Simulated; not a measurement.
**CF4 (tetrafluoromethane) at 6 levels**

Aim: a comparison of 6 runs (B3LYP/6-31G*, PBE-QIDH/aug-cc-pVDZ, r2SCAN/aug-cc-pVDZ, RPA@PBE0/aug-cc-pVDZ, MP2/aug-cc-pVDZ, CCSD/aug-cc-pVDZ) of CF4 (tetrafluoromethane). 

Program for the calculation: unnamed code.

30 further runs of the same task are left out: 2 that didn't finish, 28 set aside as unsound or not needed.

**What is known from experiment.**

Reference works give the enthalpy of formation of the gas from the elements as −933.03 kJ/mol under standard conditions [1] and as −933.2 kJ/mol [2]; a compiled value for 0 K is −927.9 kJ/mol [3]. The last is the closest to a calculated reaction energy, but it still contains zero-point motion. That of the molecule amounts to roughly 45 kJ/mol and is offset only in part by that of the elements.

The mean static polarisability, from the dielectric constant, is compiled as 4.270 × 10⁻⁴⁰ C² m² J⁻¹ [5]. A compiled polarisability volume of 38.38 × 10⁻²⁵ cm³ [6] is the same quantity in other units, and the two agree. A dielectric measurement also takes in the vibrational polarisation, which is large for the strongly polar C–F bonds, so a purely electronic polarisability at fixed nuclei lies lower.

The compiled proton affinity is 529.3 kJ/mol [4]. X-ray photoelectron spectroscopy of the free molecule gave a C 1s binding energy of 301.8 ± 0.2 eV, a compiled value from work of 1970 [7].

Two values are less secure. The compiled F 1s binding energy, 695.0 ± 0.2 eV by the same technique [7], is an old one and lies somewhat below later determinations. The first ionisation energy is compiled as 16.0 eV [8], but CF₄⁺ dissociates promptly to CF₃⁺ and F, so this figure is unsuitable for comparison with an adiabatic energy.

Sources

[1] a printed reference work, on standard thermodynamic data of inorganic and organic substances
[2] a printed reference work, on thermochemical and physical properties of inorganic compounds
[3] a printed reference work, on standard thermodynamic properties of substances
[4] a printed reference work, on gas-phase proton affinities of small molecules
[5] a printed reference work, on molecular polarisabilities and hyperpolarisabilities of small molecules
[6] a printed reference work, on physical properties of adsorbate gases and vapors
[7] a printed reference work, on core-level binding energies of small gas molecules
[8] a printed reference work, on ionization and energy loss in detector gases

This is context; the session makes no direct comparison.

### 1 Starting point

CF4: 5 atoms, total charge 0, spin state singlet. SMILES: `FC(F)(F)F`. The C2–F4 distance was set to 1.713 Å, away from the relaxed value.

Bond lengths: F1–C2 1.318 Å, C2–F3 1.318 Å, C2–F5 1.318 Å. Angles: F1–C2–F3 109.5°, F1–C2–F5 109.5°, F3–C2–F5 109.5°. A long bond or contact: C2–F4 1.713 Å.

### 2 A single-point energy at B3LYP/6-31G(d) (Cartesian functions) (run 1)

in.yaml

```yaml
crystal:
  periodic: [false, false, false]
  atoms:
    - {symbol: F, position_ang: [-0.707905, 0.256682, 1.276860]}
    - {symbol: C, position_ang: [0.152195, 0.216682, 0.279060]}
    - {symbol: F, position_ang: [1.299695, -0.269918, 0.707460]}
    - {symbol: F, position_ang: [-0.464000, -0.786000, -0.966200]}
    - {symbol: F, position_ang: [0.338795, 1.434382, -0.189340]}
basis:
  gaussian:
    orbitals: "6-31G*"
hamiltonian:
  xc: {name: B3LYP}
accuracy: high
output: {orbitals: {seedname: orbitals}}
```

Launch:

```
$ dft run in.yaml --threads 1 --pin off --max-ram 3480MiB --events-out events.jsonl --progress --plain --runs-dir runs
```

The program printed:

```text
Warning: RAYON_NUM_THREADS=1 ignored (pool sized by the plan → 1); use --threads N
Functional definition: B3LYP
  name "B3LYP"
  parameter a0 = 0.2
  parameter ax = 0.72
  parameter ac = 0.81
  exchange = (1 - a0 - ax)*slater_x + ax*b88_x + a0*exact_x
  correlation = (1 - ac)*vwn_rpa_c + ac*lyp_c
1549 factors; integrals over basis functions are off by at most 2.6e-9 eV
mean field evaluation 1: about -11898.3783 eV, gradient 5.2e1 eV
mean field evaluation 2: about -11883.3020 eV, gradient 1.1e2 eV
mean field evaluation 4: about -11902.7212 eV, gradient 5.5e0 eV
mean field evaluation 8: about -11902.8080 eV, gradient 2.2e-2 eV
mean field evaluation 16: about -11902.8080 eV, gradient 4.7e-6 eV
mean field -11902.80803847 eV, -437.4201274007 hartree, gradient 8.5e-8 eV, S^2 0.000000; 0 other end points of the search recorded, 0 dependent functions left out
reference -11902.80805708 eV, -437.4201280847 hartree; 21, 21 occupied and 54, 54 virtual orbitals, 1549 factors
Total energy: -11902.80805708 eV, -437.4201280847 hartree
```

It took 4.5 s on 1 thread of Arm Neoverse V1, shared host; peak memory 0.21 GiB.

### 3 The energy at PBE-QIDH/aug-cc-pVDZ (run 2)

run.yaml

```yaml
crystal:
  periodic: [false, false, false]
  atoms:
    - {symbol: F, position_ang: [-0.707905, 0.256682, 1.276860]}
    - {symbol: C, position_ang: [0.152195, 0.216682, 0.279060]}
    - {symbol: F, position_ang: [1.299695, -0.269918, 0.707460]}
    - {symbol: F, position_ang: [-0.464000, -0.786000, -0.966200]}
    - {symbol: F, position_ang: [0.338795, 1.434382, -0.189340]}
basis:
  gaussian: {orbitals: aug-cc-pVDZ}
hamiltonian: {xc: {name: PBE-QIDH}}
correlation: {frozen_orbitals: {C: 1, F: 1}}
accuracy: high
output: {orbitals: {seedname: orbitals}}
```

Launch:

```
$ dft run run.yaml --threads 1 --pin off --max-ram 3480MiB --events-out events.jsonl --progress --plain --runs-dir runs
```

The program printed:

```text
Warning: RAYON_NUM_THREADS=1 ignored (pool sized by the plan → 1); use --threads N
Functional definition: PBE-QIDH
  name "PBE-QIDH"
  parameter a = 3^(-1/3)
  parameter c = 1/3
  exchange = (1 - a)*pbe_x + a*exact_x
  correlation = (1 - c)*pbe_c + c*(mp2_os + mp2_ss)
2378 factors; integrals over basis functions are off by at most 2.7e-9 eV
mean field evaluation 1: about -11875.1276 eV, gradient 5.0e1 eV
mean field evaluation 2: about -11875.3910 eV, gradient 5.1e1 eV
mean field evaluation 4: about -11879.9733 eV, gradient 4.7e0 eV
mean field evaluation 8: about -11880.0365 eV, gradient 4.2e-1 eV
mean field evaluation 16: about -11880.0370 eV, gradient 1.5e-4 eV
mean field -11880.03697996 eV, -436.5833064354 hartree, gradient 2.1e-8 eV, S^2 0.000000; 0 other end points of the search recorded, 0 dependent functions left out
5 core orbitals not correlated: weight in the atoms' cores, before any rotation towards them, 1.000 or more for the frozen orbitals, at most 0.000 for the correlated occupied ones
reference -11880.03698117 eV, -436.5833064798 hartree; 16, 16 occupied and 94, 94 virtual orbitals, 2378 factors
second order -29.53990880 eV of doubles, -0.00000000 eV of singles
Total energy: -11889.88361744 eV, -436.9451636884 hartree
```

Wall time 17 s (1 thread of Arm Neoverse V1, shared host); peak memory 0.41 GiB.

### 4 The energy at r2SCAN/aug-cc-pVDZ (run 3)

run.yaml, as its differences from that of step 3:

```diff
@@ -10,4 +10,3 @@
   gaussian: {orbitals: aug-cc-pVDZ}
-hamiltonian: {xc: {name: PBE-QIDH}}
-correlation: {frozen_orbitals: {C: 1, F: 1}}
+hamiltonian: {xc: r2scan}
 accuracy: high
```

Launch:

```
$ dft run run.yaml --threads 1 --pin off --max-ram 3480MiB --events-out events.jsonl --progress --plain --runs-dir runs
```

The program printed:

```text
Warning: RAYON_NUM_THREADS=1 ignored (pool sized by the plan → 1); use --threads N
Functional definition: r2SCAN
  name "r2SCAN"
  parameter k0 = 0.174
  parameter k1 = 0.065
  parameter a1 = 4.9479
  exchange = r2scan_x(k0 = k0, k1 = k1, a1 = a1)
  correlation = r2scan_c
2378 factors; integrals over basis functions are off by at most 2.7e-9 eV
mean field evaluation 1: about -11896.8403 eV, gradient 4.6e1 eV
mean field evaluation 2: about -11882.2783 eV, gradient 1.0e2 eV
mean field evaluation 4: about -11899.9970 eV, gradient 5.1e0 eV
mean field evaluation 8: about -11900.0440 eV, gradient 2.4e-1 eV
mean field evaluation 16: about -11900.0441 eV, gradient 5.9e-6 eV
mean field -11900.04412242 eV, -437.3185553594 hartree, gradient 2.4e-8 eV, S^2 0.000000; 0 other end points of the search recorded, 0 dependent functions left out
reference -11900.04412334 eV, -437.3185553931 hartree; 21, 21 occupied and 94, 94 virtual orbitals, 2378 factors
Total energy: -11900.04412334 eV, -437.3185553931 hartree
```

Wall time 16 s (1 thread of Arm Neoverse V1, shared host); peak memory 0.37 GiB.

Runs 4 to 5 aren't shown in full; the table further down has their settings and results.

### 5 A single-point energy at CCSD/aug-cc-pVDZ (run 6)

in.yaml, as its differences from that of step 2:

```diff
@@ -10,6 +10,8 @@
   gaussian:
-    orbitals: "6-31G*"
-hamiltonian:
-  xc: {name: B3LYP}
+    orbitals: aug-cc-pVDZ
 accuracy: high
-output: {orbitals: {seedname: orbitals}}
+correlation:
+  method: ccsd
+  frozen_orbitals: {C: 1, F: 1}
+scf:
+  omitted_lower_state_checks: [cluster_reference, increment]
```

Launch:

```
$ dft run in.yaml --threads 1 --pin off --max-ram 3480MiB --events-out events.jsonl --progress --plain --runs-dir runs
```

The program printed:

```text
Warning: RAYON_NUM_THREADS=1 ignored (pool sized by the plan → 1); use --threads N
Functional definition: HF
  name "HF"
  exchange = exact_x
  correlation = 0
these checks for a lower state are left out or cut short: cluster_reference, increment
2378 factors; integrals over basis functions are off by at most 2.7e-9 eV
mean field evaluation 1: about -11848.0367 eV, gradient 5.1e1 eV
mean field evaluation 2: about -11848.3859 eV, gradient 5.3e1 eV
mean field evaluation 4: about -11853.6179 eV, gradient 3.9e0 eV
mean field evaluation 8: about -11853.7012 eV, gradient 6.5e-1 eV
mean field evaluation 16: about -11853.7024 eV, gradient 2.0e-8 eV
mean field -11853.70238371 eV, -435.6155278733 hartree, gradient 6.9e-8 eV, S^2 0.000000; 0 other end points of the search recorded, 0 dependent functions left out
5 core orbitals not correlated: weight in the atoms' cores, before any rotation towards them, 1.000 or more for the frozen orbitals, at most 0.000 for the correlated occupied ones
reference -11853.70238371 eV, -435.6155278733 hartree; 16, 16 occupied and 94, 94 virtual orbitals, 2378 factors
second order -26.27715070 eV of doubles, -0.00000000 eV of singles
cycle   1  -25.58774351 eV  change    6.9e-1 eV  update   1.3e-1
cycle   2  -26.23083197 eV  change   -6.4e-1 eV  update   4.0e-2
cycle   3  -26.38392740 eV  change   -1.5e-1 eV  update   1.8e-2
cycle   4  -26.37404000 eV  change    9.9e-3 eV  update   3.8e-3
cycle   5  -26.36782375 eV  change    6.2e-3 eV  update   1.5e-3
cycle   6  -26.36887842 eV  change   -1.1e-3 eV  update   4.6e-4
cycle   7  -26.36906815 eV  change   -1.9e-4 eV  update   1.3e-4
cycle   8  -26.36890110 eV  change    1.7e-4 eV  update   4.4e-5
cycle   9  -26.36889777 eV  change    3.3e-6 eV  update   1.1e-5
cycle  10  -26.36891313 eV  change   -1.5e-5 eV  update   3.8e-6
cycle  11  -26.36890617 eV  change    7.0e-6 eV  update   1.4e-6
cycle  12  -26.36890712 eV  change   -9.5e-7 eV  update   5.1e-7
cycle  13  -26.36890763 eV  change   -5.0e-7 eV  update   1.8e-7
cycle  14  -26.36890750 eV  change    1.2e-7 eV  update   7.1e-8
cycle  15  -26.36890759 eV  change   -8.8e-8 eV  update   3.5e-8
cycle  16  -26.36890749 eV  change    1.1e-7 eV  update   1.1e-7
cycle  17  -26.36890749 eV  change  -6.8e-10 eV  update   2.7e-8
cycle  18  -26.36890748 eV  change    4.6e-9 eV  update   8.5e-9
cycle  19  -26.36890748 eV  change    2.6e-9 eV  update   3.9e-9
cycle  20  -26.36890748 eV  change    1.3e-9 eV  update   1.2e-9
Total energy: -11880.07129119 eV, -436.5845673497 hartree
Checks for a lower state left out: cluster_reference, increment
```

It took 51 s on 1 thread of Arm Neoverse V1, shared host; peak memory 1.2 GiB.

### 6 The series

```
run                               level  Cartesian functions  frozen core orbitals  energy (Eh)  wall time
  1  B3LYP/6-31G* (Cartesian functions)                  yes                     –  -437.420128      4.5 s
  2                PBE-QIDH/aug-cc-pVDZ                   no                     5  -436.945164       17 s
  3                  r2SCAN/aug-cc-pVDZ                   no                     –  -437.318555       16 s
  4                RPA@PBE0/aug-cc-pVDZ                   no                     5  -436.869882       19 s
  5                     MP2/aug-cc-pVDZ                   no                     5  -436.581195        6 s
  6                    CCSD/aug-cc-pVDZ                   no                     5  -436.584567       51 s
```

### 7 Summary of results

| quantity | value |
| --- | --- |
| run 6: total energy | -436.58457 Eh |
| run 6: correlation energy (5 core orbitals frozen) | -969.0 mEh |
| run 6: T1 diagnostic | 0.016 |

What this shows: Over runs 1, 2, 3 the HOMO–LUMO gap runs from 6.93 eV (r2SCAN/aug-cc-pVDZ) to 15.83 eV (PBE-QIDH/aug-cc-pVDZ). A double hybrid's value is that of its SCF part. Totals of different functionals can't be ranked against each other. All runs together took 1.9 min, the longest 51 s.
